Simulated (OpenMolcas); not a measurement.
# One shape, several levels: C2HF3 (trifluoroethylene)

Aim: a comparison of 6 runs (HF/3-21G, HF/def2-SVP, HF/pcseg-1, PBE0/def2-SVP, B3LYP/6-31G*, TPSS/6-311G**) of C2HF3 (trifluoroethylene). 

The calculation is run with OpenMolcas 26.06.

**What is known from experiment.**

A reference work gives 0 K onsets for three dissociative photoionization channels of the gas. Formation of CHF₂⁺ + CF begins at 13.856 ± 0.007 eV, of CF⁺ + CHF₂ at 14.16 ± 0.03 eV, and of CHF⁺ + CF₂ at 14.54 ± 0.02 eV [1]. The first two channels give the same pair of fragments, which requires an atom to migrate between the carbons before the C–C bond breaks, and differ only in which fragment carries the charge, so their separation of 0.30 eV is the amount by which the ionisation energy of CF exceeds that of CHF₂. All three onsets include zero-point energy. The fragments hold less of it than the parent molecule, which places the onsets below purely electronic reaction energies by roughly 0.1–0.3 eV, more than the quoted uncertainties.

The gas-phase enthalpy of formation derived from photoionization onsets is −494.6 ± 4.8 kJ/mol at 0 K and −499.9 ± 4.8 kJ/mol at 298 K [1]. These are one determination expressed at two temperatures, not two independent results.

Reference works also give a first ionisation potential of 10.14 eV [2] and a proton affinity of 699.4 kJ/mol [3], the latter being the enthalpy released when the molecule takes up a proton.

For the magnitude of the electric dipole moment, two reference works give 1.32 D [4] and 1.40 D [5], a difference of 0.08 D, or about 6%. The higher value carries a lower accuracy grade in its source.

Sources

[1] a printed reference work, on dissociative photoionization thermochemistry of fluorinated ethenes
[2] a printed reference work, on ionization potentials of molecular species
[3] a printed reference work, on gas-phase proton affinities of small molecules
[4] a printed reference work, on electric dipole moments of small molecules
[5] a printed reference work, on selected electric dipole moments of small molecules

This is context; the session makes no direct comparison.

## Step 1: The molecule

C2HF3: 6 atoms, total charge 0, spin state singlet. SMILES: `FC=C(F)F`. Geometry: relaxed at PBE0-D4/def2-TZVP.

Bond lengths: F1–C2 1.332 Å, C2–C3 1.320 Å, C3–F4 1.308 Å, C3–F5 1.312 Å, C2–H6 1.080 Å. Angles: F1–C2–C3 120.8°, C2–C3–F4 125.2°, C2–C3–F5 122.9°, F4–C3–F5 111.9°, F1–C2–H6 116.4°, C3–C2–H6 122.8°.

## Step 2: Energy and forces at HF/3-21G (run 1)

Input file run.input:

```
* C2HF3 Hartree-Fock

&GATEWAY
 BasLib
 $CurrDir
 Coord
 6
 bohr
 F     -1.67429735    -1.46567158     2.47913170
 C     -0.66764024     0.34317426     1.04615238
 C      0.64760914    -0.22922378    -0.99512978
 F      1.09188375    -2.52108362    -1.80525537
 F      1.67335248     1.48721446    -2.46250211
 H     -0.99135032     2.26464779     1.65048680
 Basis
 3-21G
 Group
 NoSym

&SEWARD

&SCF
 Thresholds
 1e-10 1e-07 1e-07 1e-05
 PrOrbitals
 1 1

&ALASKA
```

The basis set 3-21G is read from a file made from the Basis Set Exchange's data (not shown).

On the command line:

```sh
$ export MOLCAS_MEM=1860
$ pymolcas run.input > run.log
```

The program printed:

```text
--- Start Module: gateway ---
[...]
--- Stop Module: gateway /rc=_RC_ALL_IS_WELL_ ---
[...]
      Basis functions           47
[...]
--- Start Module: scf ---
[...]
       Convergence after  13 Iterations
[...]
::    Total SCF energy                               -372.5434112911
[...]
      Total spin, S                                     0.0000000000
[...]
      Total electronic charge=   40.000000
      Total            charge=   -0.000000
[...]
      Dipole Moment (debye):
      Origin of the operator (angstrom)=    0.1257   -0.2829   -0.2046
                   X= -1.7707E-01               Y=  1.6374E+00               Z=  3.6422E-01           Total=  1.6867E+00
      Quadrupole Moment (debye*angstrom):
[...]
--- Stop Module: scf /rc=_RC_ALL_IS_WELL_ ---
--- Start Module: alaska ---
[...]
 *              Molecular gradients               *
 **************************************************
  Irreducible representation: a
 ------------------------------------------------------------------------------------------
                              X                       Y                       Z
 ------------------------------------------------------------------------------------------
  F1                1.04541717134801E-02    1.86665131411434E-02   -1.48921710877588E-02
  C2               -2.27233867423218E-02   -2.20733552394874E-02    3.34588099070370E-02
  C3                2.90713394071006E-02   -1.57153418350351E-02   -4.53088715670950E-02
  F4               -4.51159612584595E-03    2.31837309669523E-02    8.22052043721744E-03
  F5               -8.58323507410308E-03   -1.58433194274767E-02    1.22002290842786E-02
  H6               -3.70729317832130E-03    1.17817723938249E-02    6.32148322631632E-03
 ------------------------------------------------------------------------------------------
--- Stop Module: alaska /rc=_RC_ALL_IS_WELL_ ---
[...]
```

It took 2.3 s on 1 thread of Arm Neoverse V1, shared host; peak memory 0.38 GiB.

## Step 3: Energy and gradient at HF/def2-SVP (run 2)

Input file run.input:

```
>>> EXPORT MOLCAS_PRINT=2

&GATEWAY
 BasLib=$CurrDir
 Coord
 6
 angstrom
 F       -0.886000      -0.775600       1.311900
 C       -0.353300       0.181600       0.553600
 C        0.342700      -0.121300      -0.526600
 F        0.577800      -1.334100      -0.955300
 F        0.885500       0.787000      -1.303100
 H       -0.524600       1.198400       0.873400
 Basis=def2-SVP
 Group=NoSym

&SEWARD

&SCF
 Thresholds=1e-10 1e-07 1e-07 1e-05
 PrOrbitals=1 1

&ALASKA
```

The basis set def2-SVP is read from a file made from the Basis Set Exchange's data (not shown).

On the command line:

```sh
$ export MOLCAS_MEM=1860
$ pymolcas run.input > run.log
```

The program printed:

```text
--- Start Module: gateway ---
[...]
--- Stop Module: gateway /rc=_RC_ALL_IS_WELL_ ---
[...]
      Basis functions           75
[...]
--- Start Module: scf ---
[...]
       Convergence after  13 Iterations
[...]
::    Total SCF energy                               -374.2754207458
[...]
      Total spin, S                                     0.0000000000
[...]
      Total electronic charge=   40.000000
      Total            charge=   -0.000000
[...]
      Dipole Moment (debye):
      Origin of the operator (angstrom)=    0.1257   -0.2829   -0.2046
                   X= -1.2464E-01               Y=  1.5286E+00               Z=  2.7795E-01           Total=  1.5586E+00
      Quadrupole Moment (debye*angstrom):
[...]
--- Stop Module: scf /rc=_RC_ALL_IS_WELL_ ---
[...]
--- Start Module: alaska ---
[...]
 *              Molecular gradients               *
 **************************************************
  Irreducible representation: a
 ------------------------------------------------------------------------------------------
                              X                       Y                       Z
 ------------------------------------------------------------------------------------------
  F1               -6.45198332921559E-03   -1.11911336490387E-02    9.20485791619186E-03
  C2               -2.94935250880446E-03    1.18336233640042E-02    5.21011804075755E-03
  C3               -1.29563120763909E-03    1.60309474621623E-03    2.05344652937511E-03
  F4                2.84705147129749E-03   -1.88820139454222E-02   -5.43367270505879E-03
  F5                8.06909244862819E-03    1.43739819143214E-02   -1.14868611172483E-02
  H6               -2.19176874330707E-04    2.26244756977501E-03    4.52111335972782E-04
 ------------------------------------------------------------------------------------------
--- Stop Module: alaska /rc=_RC_ALL_IS_WELL_ ---
[...]
```

Wall time 5.4 s (1 thread of Arm Neoverse V1, shared host); peak memory 0.43 GiB.

Runs 3 to 5 aren't shown in full; the table further down has their settings and results.

## Step 4: Energy and gradient at TPSS/6-311G(d,p) (run 6)

Input file input.xyz:

```xyz
6

F     -0.886000    -0.775600     1.311900
C     -0.353300     0.181600     0.553600
C      0.342700    -0.121300    -0.526600
F      0.577800    -1.334100    -0.955300
F      0.885500     0.787000    -1.303100
H     -0.524600     1.198400     0.873400
```

Input file mol.input:

```
&GATEWAY
 BasLib
 $CurrDir
 Coord
 input.xyz
 Basis
 6-311Gss
 Group
 NoSym

&SEWARD
 GridInput
 Grid=UltraFine
 End of Grid

&SCF
 KSDFT
 2
 1.0 MGGA_X_TPSS
 1.0 MGGA_C_TPSS
 Thresholds
 1e-10 1e-07 1e-07 1e-05
 PrOrbitals
 0

&ALASKA
```

The basis set 6-311G** is read from a file made from the Basis Set Exchange's data (not shown).

On the command line:

```sh
$ export MOLCAS_MEM=1860
$ pymolcas mol.input > mol.log
```

The program printed:

```text
--- Start Module: gateway ---
[...]
--- Stop Module: gateway /rc=_RC_ALL_IS_WELL_ ---
[...]
      Basis functions           96
[...]
--- Start Module: scf ---
[...]
       Convergence after  17 Iterations
[...]
::    Total KS-DFT energy                            -376.4246858881
[...]
      Total spin, S                                     0.0000000000
[...]
      Total electronic charge=   40.000000
      Total            charge=   -0.000000
[...]
      Dipole Moment (debye):
      Origin of the operator (angstrom)=    0.1257   -0.2829   -0.2046
                   X= -5.5217E-02               Y=  1.1269E+00               Z=  1.4888E-01           Total=  1.1381E+00
      Quadrupole Moment (debye*angstrom):
[...]
--- Stop Module: scf /rc=_RC_ALL_IS_WELL_ ---
[...]
--- Start Module: alaska ---
[...]
 *              Molecular gradients               *
 **************************************************
  Irreducible representation: a
 ------------------------------------------------------------------------------------------
                              X                       Y                       Z
 ------------------------------------------------------------------------------------------
  F1                7.43748656908494E-03    1.24806743377217E-02   -1.06397363305728E-02
  C2                2.92949125700215E-04   -1.37880095994065E-02   -1.22497629960261E-03
  C3                3.33537504526032E-03   -1.52485383148737E-03   -5.18837249749093E-03
  F4               -3.34466695816005E-03    1.89841797887560E-02    6.19737220341854E-03
  F5               -8.16407596768975E-03   -1.43857899098077E-02    1.16418397888065E-02
  H6                4.42932185838241E-04   -1.76620078589718E-03   -7.86126864588566E-04
 ------------------------------------------------------------------------------------------
--- Stop Module: alaska /rc=_RC_ALL_IS_WELL_ ---
[...]
```

Wall time 42 s (1 thread of Arm Neoverse V1, shared host); peak memory 0.53 GiB.

## Step 5: The series

```csv
run,level,integration grid,Cartesian functions,energy (Eh),dipole moment (D),HOMO energy (eV),LUMO energy (eV),wall time
1,HF/3-21G,–,no,-372.543411,1.69,-10.68,4.88,2.3 s
2,HF/def2-SVP,–,no,-374.275421,1.56,-10.81,4.87,5.4 s
3,HF/pcseg-1,–,no,-374.461832,1.60,-10.87,4.64,5.4 s
4,PBE0/def2-SVP,UltraFine,no,-375.626966,1.21,-7.43,0.77,19 s
5,B3LYP/6-31G* (Cartesian functions),UltraFine,yes,-376.272631,1.11,-6.84,0.89,22 s
6,TPSS/6-311G**,UltraFine,no,-376.424686,1.14,-6.05,-0.10,42 s
```

## Step 6: Summary of results

| quantity | value |
| --- | --- |
| run 6: total energy | -376.42469 Eh |
| run 6: dipole moment | 1.14 D |
| run 6: HOMO energy | -6.05 eV |
| run 6: LUMO energy | -0.10 eV |
| run 6: HOMO–LUMO gap | 5.95 eV |
| run 6: largest force on an atom | 1.041 eV/Å |

What this shows: The dipole moment (its size) runs from 1.11 D (B3LYP/6-31G*) to 1.69 D (HF/3-21G). The two ends differ in method and basis. The HOMO–LUMO gap runs from 5.95 eV (TPSS/6-311G**) to 15.68 eV (HF/def2-SVP). Totals of different functionals can't be ranked against each other. All runs together took 96 s, the longest 42 s.
